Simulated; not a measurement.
# One shape, several levels: doublet [B2]+

Aim: a comparison of 6 runs (U-r2SCAN0/6-31G, U-revPBE/3-21G, RPA@PBE/3-21G, RPA@PBE/6-31G, UBCCD(T)/3-21G, UCCSDT(Q)/3-21G) of doublet [B2]+. 

The results are computed with an electronic-structure code.

45 further runs of the same task are left out: 2 that didn't finish, 43 set aside as unsound or not needed.

**Experimental background.**

Diboron, B₂: measured properties of the free molecule

The values refer to gaseous B₂ in its triplet ground state, X ³Σg⁻, and all are taken from reference works. The bond length is given as 1.59 Å [1] and, for the equilibrium distance, as 1.589 Å [2]; the two agree to within rounding. The rotational constant Bₑ, from electronic spectroscopy, is 1.212 cm⁻¹ [4]. With the mass of ¹¹B it corresponds to the same bond length, so it is best compared with a calculation for ¹¹B₂. The harmonic stretching wavenumber ωₑ is 1051.3 cm⁻¹, also from electronic spectroscopy [4], and appears elsewhere as 1051 cm⁻¹ [3]. Anharmonicity has been removed from it, so its counterpart is a computed harmonic wavenumber, not a computed fundamental.

The bond strength is known much less closely. A bond enthalpy of 290 kJ/mol is given for B₂ → 2 B [5], a rounded textbook figure. Two older values are a dissociation energy of 3.0 ± 0.5 eV [1], which is also about 290 kJ/mol, and a D₀ of 276 ± 21 kJ/mol [6]. The three agree within the stated uncertainties, which are too wide to discriminate between calculations of good quality.

Sources

[1] a printed reference work, on molecular orbitals and bonding in diatomic molecules
[2] a printed reference work, on semiempirical orbital calculations compared with observed diatomic molecules
[3] a printed reference work, on vibrational spectra of diatomic molecules
[4] a printed reference work, on spectroscopic constants of diatomic molecules
[5] a printed reference work, on molecular orbitals of second-row diatomic molecules
[6] a printed reference work, on spatial-energy parameters and molecular dissociation energies

This is context; the session makes no direct comparison.

## 1. The molecule

[B2]+: 2 atoms, total charge +1, spin state doublet. SMILES of the parent species: `B#B`. The coordinates come from a GFN2-xTB relaxation. That shape belongs to the parent species and isn't relaxed for this state.

Bond lengths: B1–B2 1.405 Å.

## 2. A single-point energy at U-r2SCAN0/6-31G (run 1)

job.yaml

```yaml
crystal:
  periodic: [false, false, false]
  atoms:
    - symbol: B
      position_ang: [0.000000, 0.000000, 0.000000]
    - symbol: B
      position_ang: [0.000000, 0.000000, 1.405120]
basis:
  gaussian: {orbitals: 6-31G}
total_charge: 1
magnetization: {spin_polarized: true, initial_magnetization: 1}
hamiltonian: {xc: {name: r2SCAN0}}
accuracy: high
```

Started as:

```console
dft run job.yaml --threads 1 --pin off --max-ram 2610MiB --events-out events.jsonl --progress --plain --runs-dir runs
```

The log of the run:

```text
Warning: RAYON_NUM_THREADS=1 ignored (pool sized by the plan → 1); use --threads N
Functional definition: r2SCAN0
  name "r2SCAN0"
  parameter a = 0.25
  parameter k0 = 0.174
  parameter k1 = 0.065
  parameter a1 = 4.9479
  exchange = (1 - a)*r2scan_x(k0 = k0, k1 = k1, a1 = a1) + a*exact_x
  correlation = r2scan_c
403 factors; integrals over basis functions are off by at most 2.8e-9 eV
mean field evaluation 1: about -1331.3827 eV, gradient 3.9e0 eV
mean field evaluation 2: about -1331.4950 eV, gradient 6.6e-1 eV
mean field evaluation 4: about -1331.4968 eV, gradient 1.3e-1 eV
mean field evaluation 8: about -1331.4970 eV, gradient 1.3e-3 eV
mean field evaluation 16: about -1332.0328 eV, gradient 1.8e0 eV
mean field evaluation 32: about -1332.7958 eV, gradient 2.4e-8 eV
mean field evaluation 64: about -1331.4970 eV, gradient 2.8e-3 eV
mean field evaluation 96: about -1332.7481 eV, gradient 1.4e0 eV
mean field evaluation 128: about -1332.1606 eV, gradient 7.1e-1 eV
mean field -1332.79580724 eV, -48.9793425148 hartree, gradient 9.0e-9 eV, S^2 1.652189; 10 other end points of the search recorded, 0 dependent functions left out
reference -1332.79580813 eV, -48.9793425472 hartree; 5, 4 occupied and 13, 14 virtual orbitals, 403 factors
Total energy: -1332.79580813 eV, -48.9793425472 hartree
```

Wall time 18 s (1 thread of Arm Neoverse N1, shared host); peak memory 0.14 GiB.

## 3. The energy at U-revPBE/3-21G (run 2)

in.yaml

```yaml
crystal:
  periodic: [false, false, false]
  atoms:
    - {symbol: B, position_ang: [0.000000, 0.000000, 0.000000]}
    - {symbol: B, position_ang: [0.000000, 0.000000, 1.405120]}
basis:
  gaussian:
    orbitals: 3-21G.json
accuracy: high
hamiltonian:
  xc: {name: revPBE}
total_charge: 1
magnetization:
  spin_polarized: true
  initial_magnetization: 1
```

The basis set 3-21G is read from a file made from the Basis Set Exchange's data (not shown).

Started as:

```console
dft run in.yaml --threads 1 --pin off --max-ram 2610MiB --events-out events.jsonl --progress --plain --runs-dir runs
```

The log of the run, cut to the lines that bear on the results:

```text
Warning: RAYON_NUM_THREADS=1 ignored (pool sized by the plan → 1); use --threads N
Functional definition: revPBE
  name "revPBE"
[...]
383 factors; integrals over basis functions are off by at most 3.4e-9 eV
[...]
mean field -1325.90975822 eV, -48.7262848806 hartree, gradient 1.6e-8 eV, S^2 1.651016; 25 other end points of the search recorded, 0 dependent functions left out
reference -1325.90976098 eV, -48.7262849819 hartree; 5, 4 occupied and 13, 14 virtual orbitals, 383 factors
Total energy: -1325.90976098 eV, -48.7262849819 hartree
```

Wall time 12 s (1 thread of Arm Neoverse N1, shared host); peak memory 0.091 GiB.

Runs 3 to 5 aren't shown in full; the table further down has their settings and results.

## 4. A single-point energy at UCCSDT(Q)/3-21G (run 6)

run.yaml

```yaml
crystal:
  periodic: [false, false, false]
  atoms:
    - symbol: B
      position_ang: [0.000000, 0.000000, 0.000000]
    - symbol: B
      position_ang: [0.000000, 0.000000, 1.405120]
basis:
  gaussian:
    orbitals: 3-21G.json
magnetization:
  spin_polarized: true
  initial_magnetization: 1
correlation:
  method: ccsdt_q
  frozen_orbitals: {B: 1}
accuracy: high
total_charge: 1
scf:
  omitted_lower_state_checks: [cluster_reference, increment]
```

The basis set 3-21G is read from a file made from the Basis Set Exchange's data (not shown).

Started as:

```console
dft run run.yaml --threads 1 --pin off --max-ram 2610MiB --events-out events.jsonl --progress --plain --runs-dir runs
```

The log of the run:

```text
Warning: RAYON_NUM_THREADS=1 ignored (pool sized by the plan → 1); use --threads N
[... 20 lines left out ...]
2 core orbitals not correlated: weight in the atoms' cores, before any rotation towards them, 1.000 or more for the frozen orbitals, at most 0.000 for the correlated occupied ones
[... 63 lines left out ...]
Total energy: -1321.48389066 eV, -48.5636372479 hartree
Checks for a lower state left out: cluster_reference, increment
```

It took 2.7 s on 1 thread of Arm Neoverse N1, shared host.

## 5. Overview of the runs

| run | level | frozen core orbitals | energy (Eh) | ⟨S²⟩ | wall time |
| --- | --- | --- | --- | --- | --- |
| 1 | U-r2SCAN0/6-31G | – | -48.979343 | 1.652 | 18 s |
| 2 | U-revPBE/3-21G | – | -48.726285 | 1.651 | 12 s |
| 3 | RPA@PBE/3-21G | 2 | -48.605956 | 1.648 | 17 s |
| 4 | RPA@PBE/6-31G | 2 | -48.878849 | 1.640 | 20 s |
| 5 | UBCCD(T)/3-21G | 2 | -48.560552 | 1.711 | 1.1 s |
| 6 | UCCSDT(Q)/3-21G | 2 | -48.563637 | 1.711 | 2.7 s |

## 6. Results

```
                                          quantity         value
                               run 6: total energy  -48.56364 Eh
run 6: correlation energy (2 core orbitals frozen)     -64.3 mEh
          run 6: ⟨S²⟩ of the reference determinant         1.711
                              run 6: T1 diagnostic         0.085
```

What this shows: Totals of different functionals can't be ranked against each other. Spin contamination of the reference: run 5 ⟨S²⟩ = 1.71, run 6 ⟨S²⟩ = 1.71, run 1 ⟨S²⟩ = 1.65, run 2 ⟨S²⟩ = 1.65, run 3 ⟨S²⟩ = 1.65, run 4 ⟨S²⟩ = 1.64. Where it is this large, the reference is a mixture of spin states, and values that rest on it are in doubt. All runs together took 70 s, the longest 20 s.
